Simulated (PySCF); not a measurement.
**M06-2X/cc-pV(T+d)Z run of SOF2 (thionyl fluoride)**

Aim: the vertical ionisation energy of SOF2 (thionyl fluoride) at M06-2X/cc-pV(T+d)Z, from 2 runs. Input form: a Python script.

The calculation is run with PySCF 2.14.0.

**What is known from experiment.**

Rotational spectroscopy of the gas gives, in the A-reduction, $A = 8614.8$ MHz, $B = 8356.95$ MHz and $C = 4952.94$ MHz, as compiled in a reference work [4]. These constants include vibrational averaging, which usually leaves them a few tenths of a percent below those of the static equilibrium structure. That difference far exceeds the last digits quoted, so a calculation without vibrational corrections should not be judged by them.

The molecule is pyramidal, with sulfur at the apex. Compiled bond lengths are $141.2$ pm for S–O [1] and $1.585 \pm 0.005$ Å for S–F [2]. The F–S–O angle is $106.8^\circ$ [1] and the F–S–F angle $92.8 \pm 1^\circ$ [2]. A rigid molecule built from these four values, with the most abundant isotopes, reproduces the three rotational constants to roughly $0.1\,\%$. This shows that the figures are mutually consistent, but not that they are independent.

The total dipole moment is $1.63$ D, also a compiled value [3]. By symmetry it lies in the mirror plane that contains the S–O bond.

The F 1s binding energy depends most on an outside calibration. Gas-phase photoelectron spectroscopy with Mg K$\alpha$ radiation puts it at $693.6$ eV, on a scale where F 1s of CHF$_3$ lies at $694.4$ eV [5]. Any revision of that reference moves the value equally. A Hartree–Fock orbital energy omits the relaxation around the core hole and so overestimates the binding energy.

Sources

[1] a printed reference work, on bond angles and electron pair repulsion in molecules
[2] a printed reference work, on bond lengths and angles of inorganic molecules
[3] a printed reference work, on dielectric and dipole properties of inorganic substances
[4] a printed reference work, on rotational and centrifugal distortion constants of asymmetric rotors
[5] a printed reference work, on fluorine core-level binding energies from photoelectron spectroscopy

The runs below aren't set against these values.

### 1 The system as given

SOF2: 4 atoms, total charge 0, spin state singlet. As SMILES, `O=S(F)F`. Geometry: relaxed at PBE0-D4/def2-TZVP.

Bond lengths: O1–S2 1.419 Å, S2–F3 1.588 Å, S2–F4 1.588 Å. Angles: O1–S2–F3 106.5°, O1–S2–F4 106.4°, F3–S2–F4 93.0°.

### 2 The energy at M06-2X/cc-pV(T+d)Z

The input, input.py:

```python
from pyscf import gto, dft

mol = gto.M(
    atom='''
O      1.761981     0.125856    -1.923363
S     -0.285916    -0.805401    -0.464306
F     -2.124808     1.519718     0.000756
F      0.648743    -0.840172     2.386913
''',
    charge=0,
    verbose=3,
    unit='bohr',
    basis='cc-pv(t+d)z',
    max_memory=1860,
)

calc0 = dft.RKS(mol, xc='m06-2x')
calc0.conv_tol = 1e-10
calc0.grids.level = 4
calc0.kernel()
if not calc0.converged:
    calc0 = calc0.newton().run(calc0.mo_coeff, calc0.mo_occ)

e_tot = calc0.e_tot
print(f'total energy: {e_tot:.8f} hartree')
```

On the command line:

```sh
$ OMP_NUM_THREADS=1 python input.py
```

Output:

```text
converged SCF energy = -673.110617456551
total energy: -673.11061746 hartree
```

Run time: 31 s. Hardware: 1 thread of Arm Neoverse V2, shared host; peak memory 0.81 GiB.

### 3 The doublet cation, same level

The input, start.xyz:

```xyz
4
F2OS
O      0.932400     0.066600    -1.017800
S     -0.151300    -0.426200    -0.245700
F     -1.124400     0.804200     0.000400
F      0.343300    -0.444600     1.263100
```

The input, calc.py:

```python
from pyscf import gto, dft

molecule = gto.Mole()
molecule.atom = 'start.xyz'
molecule.verbose = 3
molecule.max_memory = 1860
molecule.basis = 'cc-pv(t+d)z'
molecule.spin = 1
molecule.charge = 1
molecule.build()

ks = dft.UKS(molecule)
ks.xc = 'm06-2x'
ks.grids.level = 4
ks.conv_tol = 1e-10
ks.kernel()
if not ks.converged:
    ks = ks.newton().run(ks.mo_coeff, ks.mo_occ)

etot = ks.e_tot
print('E = %.10f Eh' % etot)
```

On the command line:

```sh
$ OMP_NUM_THREADS=1 python calc.py
```

Output:

```text
WARN: HOMO -0.354318303997466 >= LUMO -0.354318303997463

converged SCF energy = -672.644650901146  <S^2> = 0.76254157  2S+1 = 2.0125025
E = -672.6446509011 Eh
```

It took 80 s on 1 thread of Arm Neoverse V2, shared host; peak memory 0.82 GiB.

### 4 What came out

Level: M06-2X/cc-pV(T+d)Z.

```
                                          quantity          value
                        singlet SOF2: total energy  -673.11062 Eh
                       singlet SOF2: dipole moment         1.81 D
                         singlet SOF2: HOMO energy      -11.15 eV
                         singlet SOF2: LUMO energy       -0.05 eV
                       singlet SOF2: HOMO–LUMO gap       11.10 eV
                      doublet cation: total energy  -672.64465 Eh
doublet cation: HOMO energy (highest over α and β)      -20.80 eV
 doublet cation: LUMO energy (lowest over α and β)      -14.29 eV
                              doublet cation: ⟨S²⟩          0.763
vertical ionisation energy (to the doublet cation)      12.680 eV
```

In words: Removing an electron at fixed nuclei costs 12.68 eV (292 kcal/mol). −ε(HOMO) before ionisation, 11.15 eV, is 1.53 eV below this ionisation energy. Mulliken charges (singlet SOF2) run from -0.39 on O1 to +0.84 on S2.
